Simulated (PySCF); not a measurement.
# GaCl3 (gallium trichloride (monomer)) at 6 levels

We compute a comparison of 6 runs (HF/STO-3G, HF/6-31G**, HF/def2-SVP, B3LYP/6-31G*, MP2/pcseg-1, MP2/cc-pVTZ) of GaCl3 (gallium trichloride (monomer)). 

The calculation is run with PySCF 2.14.0.

**Experimental background.**

**Q: Which species do the values describe?**
A: They describe the GaCl$_3$ monomer in the gas, a planar molecule of $D_{3h}$ symmetry [2]. The vapour can also hold the chlorine-bridged dimer Ga$_2$Cl$_6$, whose bond lengths and frequencies are different and should not be compared with these.

**Q: How long is the Ga–Cl bond?**
A: Gas electron diffraction gives $2.110$ Å, a compiled value [2]. Vibrational averaging makes a diffraction distance of this kind slightly longer than the equilibrium bond length, and the more so in a hot vapour, so a calculated equilibrium length should come out somewhat shorter.

**Q: What are the vibrational frequencies?**
A: Compiled values for the gaseous monomer are $382\ \mathrm{cm^{-1}}$ for $\nu_1$ ($A_1'$), $145\ \mathrm{cm^{-1}}$ for $\nu_2$ ($A_2''$), $450\ \mathrm{cm^{-1}}$ for $\nu_3$ ($E'$) and $128\ \mathrm{cm^{-1}}$ for $\nu_4$ ($E'$) [3]. All four are old values, and that for $\nu_3$ appears to be rounded, so it is the loosest guide of the set. They are observed frequencies, not harmonic ones.

**Q: What does photoelectron spectroscopy show?**
A: Six bands are listed for the gas, with positions that are vertical ionisation energies. Four are assigned to chlorine $\pi$ orbitals, at $11.96$, $12.30$, $12.44$ and $13.20$ eV, and two to $\sigma$ bonding orbitals, at $13.96$ and $16.44$ eV [1]. The second and third bands lie only $0.14$ eV apart, so their order is a delicate matter for a calculation.

**Q: How closely should a calculation match these numbers?**
A: As compiled values, they suit a check of the general structure, the order of the modes and the pattern of ionisation energies, rather than a fine test of method.

Sources

[1] a printed reference work, on photoelectron spectra of gaseous metal halides and oxides
[2] a printed reference work, on gas-phase structures of small inorganic molecules
[3] a printed reference work, on vibrational frequencies of planar XY3 molecules and ions

The runs below aren't set against these values.

### 1 The molecule

GaCl3: 4 atoms, total charge 0, spin state singlet. As SMILES, `[Cl][Ga]([Cl])[Cl]`. The shape is that of a PBE0-D4/def2-TZVP optimisation.

Bond lengths: Cl1–Ga2 2.112 Å, Ga2–Cl3 2.112 Å, Ga2–Cl4 2.112 Å. Angles: Cl1–Ga2–Cl3 120.0°, Cl1–Ga2–Cl4 120.0°, Cl3–Ga2–Cl4 120.0°.

### 2 Energy and forces at HF/STO-3G (run 1)

File job.py:

```python
# [Cl][Ga]([Cl])[Cl]
import pyscf.grad
from pyscf import gto

mol = gto.Mole()
mol.atom = '''
Cl     0.866700     0.371400     1.887500
Ga     0.013800    -0.015100    -0.005100
Cl    -0.090300    -1.995000    -0.731600
Cl    -0.734700     1.578300    -1.171100
'''
mol.max_memory = 1860
mol.basis = 'sto-3g'
mol.verbose = 4
mol.build()

mf = mol.RHF()
mf.conv_tol = 1e-10
mf.kernel()
if not mf.converged:
    mf = mf.newton().run(mf.mo_coeff, mf.mo_occ)

energy = mf.e_tot
print('Final energy', energy)
grad = mf.Gradients().kernel()
mf.analyze()
```

Launch:

```sh
$ OMP_NUM_THREADS=1 python job.py
```

Log:

```text
PySCF version 2.14.0

[... 70 lines left out ...]
Nuclear Repulsion Energy =             521.658164358897352
[... 8 lines left out ...]
MO #3   energy= -103.6951138615    occ= 2
[... 6 lines left out ...]
MO #10  energy= -10.3828877779709  occ= 2
[... 6 lines left out ...]
MO #17  energy= -7.82145478887691  occ= 2
[... 6 lines left out ...]
MO #24  energy= -4.05033153735328  occ= 2
[... 6 lines left out ...]
MO #31  energy= -0.473559160288125 occ= 2
[... 6 lines left out ...]
MO #38  energy= -0.413142159749223 occ= 2
[... 6 lines left out ...]
MO #45  energy= 0.382337997849507  occ= 0
[... 52 lines left out ...]
Dipole moment(X, Y, Z, Debye): -0.00056, -0.00000, -0.00024
```

Wall time 2.8 s (1 thread of Intel Xeon at 2.70GHz, shared host); peak memory 0.12 GiB.

### 3 Energy and forces at HF/6-31G(d,p) (spherical functions) (run 2)

File run.py:

```python
from pyscf import gto, scf

system = gto.M(
    atom='''
Cl   0.866700   0.371400   1.887500
Ga   0.013800  -0.015100  -0.005100
Cl  -0.090300  -1.995000  -0.731600
Cl  -0.734700   1.578300  -1.171100
''',
    basis='6-31g**',
    spin=0,
    max_memory=1860,
    verbose=4,
    charge=0,
)

calc0 = scf.RHF(system)
calc0.conv_tol = 1e-10
calc0.kernel()
if not calc0.converged:
    calc0 = calc0.newton().run(calc0.mo_coeff, calc0.mo_occ)

e_tot = calc0.e_tot
print('Final energy', e_tot)
grad = calc0.nuc_grad_method().kernel()
dip = calc0.dip_moment()
pop, q = calc0.mulliken_pop()
```

Launch:

```sh
$ OMP_NUM_THREADS=1 python run.py
```

Log:

```text
PySCF version 2.14.0

[... 56 lines left out ...]
converged SCF energy = -3301.58547894767
Final energy -3301.5854789476675
[... 10 lines left out ...]
Dipole moment(X, Y, Z, Debye): -0.00054, -0.00005, -0.00029
[... 91 lines left out ...]
charge of    3Cl =     -0.16596
```

Run time: 20 s. Hardware: 1 thread of Intel Xeon at 2.70GHz, shared host; peak memory 0.18 GiB.

### 4 Energy and forces at HF/def2-SVP (run 3)

File job.py:

```python
import pyscf.grad
from pyscf import gto, scf

molecule = gto.M(
    atom=[
    ('Cl', (0.866700, 0.371400, 1.887500)),
    ('Ga', (0.013800, -0.015100, -0.005100)),
    ('Cl', (-0.090300, -1.995000, -0.731600)),
    ('Cl', (-0.734700, 1.578300, -1.171100)),
],
    max_memory=1860,
    spin=0,
    charge=0,
    basis='def2-svp',
    verbose=4,
)

hf = scf.RHF(molecule)
hf.conv_tol = 1e-10
hf.kernel()
if not hf.converged:
    hf = hf.newton().run(hf.mo_coeff, hf.mo_occ)

e_final = hf.e_tot
print('E = %.10f Eh' % e_final)
grad = hf.Gradients().kernel()
dip = hf.dip_moment()
pop, q = hf.mulliken_pop()
```

Launch:

```sh
$ OMP_NUM_THREADS=1 python job.py
```

Log:

```text
PySCF version 2.14.0

[... 56 lines left out ...]
converged SCF energy = -3301.24912251348
[... 11 lines left out ...]
Dipole moment(X, Y, Z, Debye): -0.00054, -0.00004, -0.00028
[... 91 lines left out ...]
charge of    3Cl =     -0.30906
```

Wall time 7.5 s (1 thread of Intel Xeon at 2.70GHz, shared host); peak memory 0.17 GiB.

Runs 4 to 5 aren't shown in full; the table further down has their settings and results.

### 5 Energy and gradient at MP2/cc-pVTZ (run 6)

File calc.py:

```python
import pyscf.grad
from pyscf import gto, mp

molecule = gto.M(
    atom='''
Cl     0.866700     0.371400     1.887500
Ga     0.013800    -0.015100    -0.005100
Cl    -0.090300    -1.995000    -0.731600
Cl    -0.734700     1.578300    -1.171100
''',
    max_memory=1860,
    verbose=3,
    basis='cc-pvtz',
)

mf = molecule.RHF()
mf.conv_tol = 1e-10
mf.kernel()
if not mf.converged:
    mf = mf.newton().run(mf.mo_coeff, mf.mo_occ)

pt = mp.MP2(mf, frozen=24).run()
e_tot = pt.e_tot
print('E(%s) = %.9f' % ('MP2', e_tot))
grad = pt.Gradients().kernel()
dip = mf.dip_moment()
pop, q = mf.mulliken_pop()
```

Launch:

```sh
$ OMP_NUM_THREADS=1 python calc.py
```

Log:

```text
converged SCF energy = -3302.03244261492
[... 10 lines left out ...]
Dipole moment(X, Y, Z, Debye): -0.00051, -0.00005, -0.00027
[... 150 lines left out ...]
charge of    3Cl =     -0.26053
```

It took 2.4 min on 1 thread of Intel Xeon at 2.70GHz, shared host; peak memory 2 GiB.

### 6 Overview of the runs

```
run                               level  integration grid  frozen core orbitals   energy (Eh)  dipole moment (D) of the reference  HOMO energy (eV)  LUMO energy (eV)  wall time
  1                           HF/STO-3G                 –                     –  -3264.827871                                0.00            -10.53              3.27      2.8 s
  2    HF/6-31G** (spherical functions)                 –                     –  -3301.585479                                0.00            -12.82              1.28       20 s
  3                         HF/def2-SVP                 –                     –  -3301.249123                                0.00            -12.68              1.66      7.5 s
  4  B3LYP/6-31G* (spherical functions)                 5                     –  -3305.365106                                0.00             -9.12             -2.41       37 s
  5                         MP2/pcseg-1                 –                    24  -3302.029681                                0.00            -12.93              1.23       27 s
  6                         MP2/cc-pVTZ                 –                    24  -3302.735105                                0.00            -12.81              1.46    2.4 min
```

### 7 Results

| quantity | value |
| --- | --- |
| run 6: total energy | -3302.73510 Eh |
| run 6: dipole moment (Hartree–Fock density) | 0.00 D |
| run 6: HOMO energy (Hartree–Fock orbitals) | -12.81 eV |
| run 6: LUMO energy (Hartree–Fock orbitals) | 1.46 eV |
| run 6: HOMO–LUMO gap (Hartree–Fock orbitals) | 14.28 eV |
| run 6: correlation energy (24 core orbitals frozen) | -702.7 mEh |
| run 6: largest force on an atom | 0.089 eV/Å |

Over runs 1, 2, 3, 4 the HOMO–LUMO gap runs from 6.71 eV (B3LYP/6-31G*) to 14.34 eV (HF/def2-SVP). The two ends differ in method and basis. In run 1 the basis is minimal, so the values are rough. All runs together took 4 min, the longest 2.4 min.
